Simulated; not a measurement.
# PtSe2: the cost of one run

Computed with an electronic-structure code (DFT PBEsol, scalar-relativistic, plane waves, PAW, unless a step's input says otherwise).

3 further runs of the same task are left out: 3 set aside as unsound or not needed.

### 1 The structure to begin with

It takes space group P-3m1 (No. 164, trigonal). Conventional cell: a = 3.759 Å, b = 3.759 Å, c = 4.869 Å, α = 90.00°, β = 90.00°, γ = 120.00°. Around Pt (site symmetry -3m) lie 6 Se at 2.51 Å. Se (site symmetry 3m) is surrounded by 3 Pt at 2.51 Å.

Structure file:

```cif
data_structure
_symmetry_space_group_name_H-M 'P 1'
_symmetry_Int_Tables_number 1
_cell_length_a 3.7594
_cell_length_b 3.7594
_cell_length_c 4.8686
_cell_angle_alpha 90.000
_cell_angle_beta 90.000
_cell_angle_gamma 120.000
_cell_volume 59.59
loop_
_atom_site_label
_atom_site_type_symbol
_atom_site_fract_x
_atom_site_fract_y
_atom_site_fract_z
_atom_site_occupancy
Pt1 Pt 0.00000 0.00000 0.00000 1
Se1 Se 0.66667 0.33333 0.73937 1
Se2 Se 0.33333 0.66667 0.26063 1
```

It goes back to an entry of the Materials Project.

It is the result of an earlier relaxation at this level (volume 19.86 Å³/atom; gap on the mesh: none (metal)).

The other end member, Te2Pt, was computed beforehand with the same settings: E(σ→0) = -26188.0729 eV for 3 atoms, gap none (metal).

### 2 A common cell for all compositions

All compositions use one supercell of 12 atoms, with rows -1 -1 -1; -1 -1 1; -1 1 0 in vectors of the cell above. It holds 8 Se sites. Each start interpolates cell and positions linearly between the end members.

### 3 End member PtSe2 in the supercell

Input file input.yaml:

```yaml
crystal:
  lattice:
    - [-1.8796805219, -3.2557021658, -4.8685550544]
    - [-1.8796805219, -3.2557021658, 4.8685550544]
    - [-5.6390415655, 3.2557021659, 0.0]
  atoms:
    - { symbol: Pt, position: [0.75, 0.75, 0.5] }
    - { symbol: Pt, position: [0.5, 0.5, 0.0] }
    - { symbol: Pt, position: [0.25, 0.25, 0.5] }
    - { symbol: Pt, position: [0.0, 0.0, 0.0] }
    - { symbol: Se, position: [0.1303158603, 0.8696841397, 0.3333333333] }
    - { symbol: Se, position: [0.8803158603, 0.6196841397, 0.8333333333] }
    - { symbol: Se, position: [0.6303158603, 0.3696841397, 0.3333333333] }
    - { symbol: Se, position: [0.3803158603, 0.1196841397, 0.8333333333] }
    - { symbol: Se, position: [0.3696841397, 0.6303158603, 0.6666666667] }
    - { symbol: Se, position: [0.1196841397, 0.3803158603, 0.1666666667] }
    - { symbol: Se, position: [0.8696841397, 0.1303158603, 0.6666666667] }
    - { symbol: Se, position: [0.6196841397, 0.8803158603, 0.1666666667] }
basis:
  ecutwfc: 420
kpoints:
  mp_grid: { grid: [6, 6, 6] }
hamiltonian:
  xc: pbesol
scf:
  occupations: { method: gaussian, width: 0.1 }
output:
  forces: true
  stress: true
  eigenvalues: true
relax:
  adjacent_minimum: "off"
  f_tol: 0.015
  max_steps: 60
  cell: { stress_tol: 0.15 }
```

Launch:

```sh
> dft run input.yaml --threads 2 --pin off --max-ram 5120MiB --backend cpu --events-out ev --progress --plain --runs-dir out
```

What time and memory should one allow on 2 threads of Intel Xeon 6975P-C (Granite Rapids), shared host?

About 54 s, with a peak of 1.6 GiB.
